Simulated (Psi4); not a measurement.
# ClTl (TlCl): levels of theory compared

We compute a comparison of 3 runs (HF-D3M(BJ)/def2-TZVP, TPSSh/def2-SVP, LC-VV10/def2-TZVPPD) of ClTl (TlCl). 

The calculation is run with Psi4 1.11.

**What is known from experiment.**

Thallium monochloride, TlCl, as a free molecule

Gaseous TlCl is a closed-shell diatomic in which thallium(I) keeps its 6s pair and is bound to chlorine by a largely ionic bond. In the $X\,^1\Sigma^+$ ground state, compiled spectroscopic constants give an equilibrium bond length $r_e = 2.485$ Å, a rotational constant $B_e = 0.0914\ \mathrm{cm^{-1}}$ and a harmonic frequency $\omega_e = 283.7\ \mathrm{cm^{-1}}$ [1]. The length and the rotational constant are consistent with each other for $^{205}\mathrm{Tl}^{35}\mathrm{Cl}$.

The polarity of the bond shows in the dipole moment, compiled as $4.44 \pm 0.09$ D [7]; this is an older value, and later measurements give about 4.54 D. It shows also in the $^{35}\mathrm{Cl}$ quadrupole coupling, $eQq/h = -15.8$ MHz from microwave hyperfine structure [6], far smaller in magnitude than in covalent $\mathrm{Cl_2}$. Another compilation gives the same magnitude without regard to sign [5].

For the strength of the bond, reference works give $D_0 = 369\ \mathrm{kJ\,mol^{-1}}$ for $^{205}\mathrm{Tl}^{35}\mathrm{Cl}$ [2], a dissociation energy of $364\ \mathrm{kJ\,mol^{-1}}$ [4], and a rounded 3.8 eV [3], which is compatible with both. Spin-orbit coupling is decisive here: it lowers the free thallium atom by roughly 0.6 eV relative to its multiplet average, so a calculation without it overestimates the dissociation energy by an amount of that order.

In the ultraviolet, the molecule has an absorption maximum at 251.9 nm [3], which is a band position and not an adiabatic excitation energy.

Sources

[1] a printed reference work, on spectroscopic constants of diatomic molecules
[2] a printed reference work, on Group 13 diatomic hydrides and halides
[3] a printed reference work, on molecular absorption spectrometry of diatomic metal halides
[4] a printed reference work, on melting points, boiling points and bond dissociation energies
[5] a printed reference work, on nuclear quadrupole coupling in diatomic halides
[6] a printed reference work, on nuclear quadrupole coupling constants and chemical bonding
[7] a printed reference work, on gas-phase electric dipole moments of inorganic molecules

The runs below aren't set against these values.

### 1 The structure to begin with

ClTl has 2 atoms, charge 0, and is taken as a singlet. SMILES: `[Cl][Tl]`. The bond length is the measured one.

Bond lengths: Cl1–Tl2 2.485 Å.

### 2 The energy at HF-D3M(BJ)/def2-TZVP (density fitting, core potential, ddCOSMO water) (run 1)

Contents of cltl.xyz:

```xyz
2
ClTl
Cl     0.000000     0.000000     0.000000
Tl     0.000000     0.000000     2.484826
```

Contents of calc.py:

```python
import psi4

psi4.set_memory('1600 MB')
psi4.set_num_threads(1)
psi4.set_output_file('run.log', False)

with open('cltl.xyz') as f:
    atoms = ''.join(f.readlines()[2:])
geom = psi4.geometry('0 1\n' + atoms + 'symmetry c1')

psi4.set_options({
    'basis': 'def2-TZVP',
    'ddx': True,
    'ddx_model': 'cosmo',
    'ddx_solvent': 'water',
    'ddx_radii_set': 'uff',
})

e = psi4.energy("hf-d3mbj2b")
print(f'hf-d3mbj2b energy: {e:.10f} Eh')
for k, v in sorted(psi4.core.scalar_variables().items()):
    print(f'{k:45s} {v:18.10f}')
```

Command:

```sh
$ python calc.py
```

run.log:

```text
INFO     [psi4.driver.driver:534] Return energy(): -631.1802873910276

    h
    h
    h

    -----------------------------------------------------------------------

[... 191 lines left out ...]
   @DF-RHF iter   1:  -631.12205844621440   -1.26428e+00   4.23842e-03 DIIS/ADIIS
[... 4 lines left out ...]
   @DF-RHF iter   6:  -631.18028644049684   -6.86883e-06   6.99334e-06 DIIS
[... 33 lines left out ...]
  @DF-RHF Final Energy:  -631.18028739102760
[... 7 lines left out ...]
    Total Energy =                       -631.1802873910276048
[... 9 lines left out ...]
 ------------------------------------------------------------------------------------
     Multipole            Electronic (a.u.)      Nuclear  (a.u.)        Total (a.u.)
 ------------------------------------------------------------------------------------

 L = 1.  Multiply by 2.5417464519 to convert [e a0] to [Debye]
 Dipole X            :          0.0000005            0.0000000            0.0000005
 Dipole Y            :         -0.0000016            0.0000000           -0.0000016
 Dipole Z            :         56.3076204          -53.8212269            2.4863935
 Magnitude           :                                                    2.4863935

 ------------------------------------------------------------------------------------

	total time  =          3 seconds =       0.05 minutes
```

Standard output:

```text
hf-d3mbj2b energy: -631.1802873910 Eh
CURRENT ENERGY                                   -631.1802873910
CURRENT REFERENCE ENERGY                         -631.1802873910
DD SOLVATION ENERGY                                -0.0210222849
DISPERSION CORRECTION ENERGY                       -0.0554902213
HF KINETIC ENERGY                                 516.2934827064
HF POTENTIAL ENERGY                             -1147.4737700974
HF TOTAL ENERGY                                  -631.1037748848
HF-D3M(BJ) DISPERSION CORRECTION ENERGY            -0.0554902213
NUCLEAR REPULSION ENERGY                           76.0279650202
ONE-ELECTRON ENERGY                             -1089.7803559714
PCM POLARIZATION ENERGY                             0.0000000000
PE ENERGY                                           0.0000000000
SCF ITERATION ENERGY                             -631.1802873910
SCF ITERATIONS                                      8.0000000000
SCF TOTAL ENERGY                                 -631.1802873910
TWO-ELECTRON ENERGY                               382.6486160664
```

Run time: 3.6 s. Hardware: 1 thread of AMD EPYC 9R45 (Zen 5), shared host; peak memory 0.24 GiB.

### 3 Energy and gradient at TPSSh/def2-SVP (core potential) (run 2)

Contents of run.py:

```python
import psi4

psi4.set_memory(1600000000)
psi4.set_num_threads(1)
psi4.set_output_file('psi4.out', False)

m = psi4.geometry("""
Cl
Tl 1 2.484826
symmetry c1
no_reorient
no_com
""")

psi4.set_options({
    'basis': 'def2-SVP',
    'puream': True,
    'e_convergence': 1e-09,
    'd_convergence': 1e-08,
    'scf_type': 'pk',
    'dft_radial_points': 99,
    'dft_spherical_points': 590,
})

E, wfn = psi4.gradient("tpssh", molecule=m, return_wfn=True)
psi4.oeprop(wfn, "MULLIKEN_CHARGES", "DIPOLE", "WIBERG_LOWDIN_INDICES")
print('gradient / Eh bohr^-1')
print(E.np.round(6))
print(f'energy = {wfn.energy():.10f} Eh')
```

Command:

```sh
$ python run.py
```

psi4.out:

```text
Psi4 1.11 release

gradient() will perform analytic gradient computation.

   => Loading Basis Set <=

    Name: DEF2-SVP
    Role: ORBITAL
    Keyword: BASIS

    !!!  WARNING: ECP capability is in beta. Please check occupations closely.  !!!

         ---------------------------------------------------------
                                   SCF
                              RKS Reference
                        1 Threads,   1525 MiB Core
         ---------------------------------------------------------

  ==> Geometry <==

[... 145 lines left out ...]
                        Total Energy        Delta E     RMS |[F,P]|
[... 7 lines left out ...]
   @RKS iter   6:  -632.60889399576388   -1.56925e-05   2.10088e-05 DIIS
[... 39 lines left out ...]
  @RKS Final Energy:  -632.60889470976656
[... 9 lines left out ...]
    Total Energy =                       -632.6088947097666733
[... 136 lines left out ...]
 Dipole Z            :         55.3453860          -53.8212269            1.5241591
[... 2 lines left out ...]
 ------------------------------------------------------------------------------------
  Mulliken Charges: (a.u.)
   Center  Symbol    Alpha    Beta     Spin     Total
       1    CL     8.70185  8.70185  0.00000 -0.40369
       2    TL    10.29815 10.29815  0.00000  0.40369

   Total alpha = 19.00000, Total beta = 19.00000, Total charge = -0.00000

  Wiberg Bond Indices using Orthogonal Lowdin Orbitals:

  Irrep: 1 Size: 2 x 2

                 1                   2

    1     0.00000000000000     1.44460551639051
    2     1.44460551639051     0.00000000000000

  Atomic Valences:

 #  #
 Irrep: 1
      1:    1.444605516390511
      2:    1.444605516390511
```

On the terminal:

```text
gradient / Eh bohr^-1
[[ 0.       -0.        0.009391]
 [-0.        0.       -0.009442]]
energy = -632.6088947098 Eh
```

Run time: 4.8 s. Hardware: 1 thread of AMD EPYC 9R45 (Zen 5), shared host; peak memory 0.49 GiB.

### 4 A single-point energy at LC-VV10/def2-TZVPPD (density fitting, core potential, C-PCM toluene) (run 3)

Contents of calc.inp:

```
memory 1.6 GB

molecule geom {
  0 1
  Cl     0.000000     0.000000     0.000000
  Tl     0.000000     0.000000     2.484826
  symmetry c1
}

set {
  basis     def2-TZVPPD
  scf_type  df
  screening csam
  pcm       true
}

pcm = {
  Units = Angstrom
  Medium {
    SolverType = CPCM
    Solvent = Toluene
  }
  Cavity {
    Type = GePol
    RadiiSet = UFF
    Scaling = False
    Area = 0.3
    Mode = Implicit
  }
}

energy('lc-vv10')
print_variables()
```

Command:

```sh
$ psi4 calc.inp calc.out -n 1
```

calc.out:

```text
Psi4 1.11 release

  PCM or DDX continuum solvation does not make use of molecular symmetry: further calculations in C1 point group.

   => Loading Basis Set <=

    Name: DEF2-TZVPPD
    Role: ORBITAL
    Keyword: BASIS

    !!!  WARNING: ECP capability is in beta. Please check occupations closely.  !!!

[... 215 lines left out ...]
   @DF-RKS iter   4:  -632.56029455508883   -2.99881e-04   1.08232e-04 ADIIS/DIIS
[... 39 lines left out ...]
  @DF-RKS Final Energy:  -632.56039705144394
[... 9 lines left out ...]
    PCM Polarization Energy =              -0.0128526387795791
[... 42 lines left out ...]
  "SCF TOTAL ENERGY"            =>    -632.560397051444
[... 5 lines left out ...]
  Array Variable Map:
  ----------------------------------------------------------------------------
  "CURRENT DIPOLE"              =>      -0.000002954457 ... 2.260313023624 1 by 3
  "SCF DIPOLE"                  =>      -0.000002954457 ... 2.260313023624 1 by 3
  "SCF TOTAL ENERGIES"          =>    -631.325187377827 ... -632.560397051444 1 by 9

    Psi4 run time: 0:00:05.04
```

It took 5.7 s on 1 thread of AMD EPYC 9R45 (Zen 5), shared host; peak memory 0.42 GiB.

### 5 Overview of the runs

```csv
run,level,task,radii,integrals,energy (Eh),dipole moment (D),HOMO energy (eV),LUMO energy (eV),wall time
1,"HF-D3M(BJ)/def2-TZVP (density fitting, core potential, ddCOSMO water)",energy,UFF,df,-631.180287,6.32,-9.58,1.32,3.6 s
2,TPSSh/def2-SVP (core potential),gradient,–,pk,-632.608895,3.87,-6.73,-1.89,4.8 s
3,"LC-VV10/def2-TZVPPD (density fitting, core potential, C-PCM toluene)",energy,UFF,df,-632.560397,5.75,-9.92,0.55,5.7 s
```

### 6 Results

| quantity | value |
| --- | --- |
| run 3: total energy | -632.56040 Eh |
| run 3: dipole moment | 5.75 D |
| run 3: HOMO energy | -9.92 eV |
| run 3: LUMO energy | 0.55 eV |
| run 3: HOMO–LUMO gap | 10.47 eV |
| run 3: solvent term in the energy | -33.7 kJ/mol |

**Reading.** The dipole moment runs from 3.87 D (TPSSh/def2-SVP) to 6.32 D (HF-D3M(BJ)/def2-TZVP). Basis or surroundings differ between these two runs. The HOMO–LUMO gap runs from 4.83 eV (TPSSh/def2-SVP) to 10.89 eV (HF-D3M(BJ)/def2-TZVP). Totals of different functionals can't be ranked against each other. All runs together took 14 s, the longest 5.7 s.
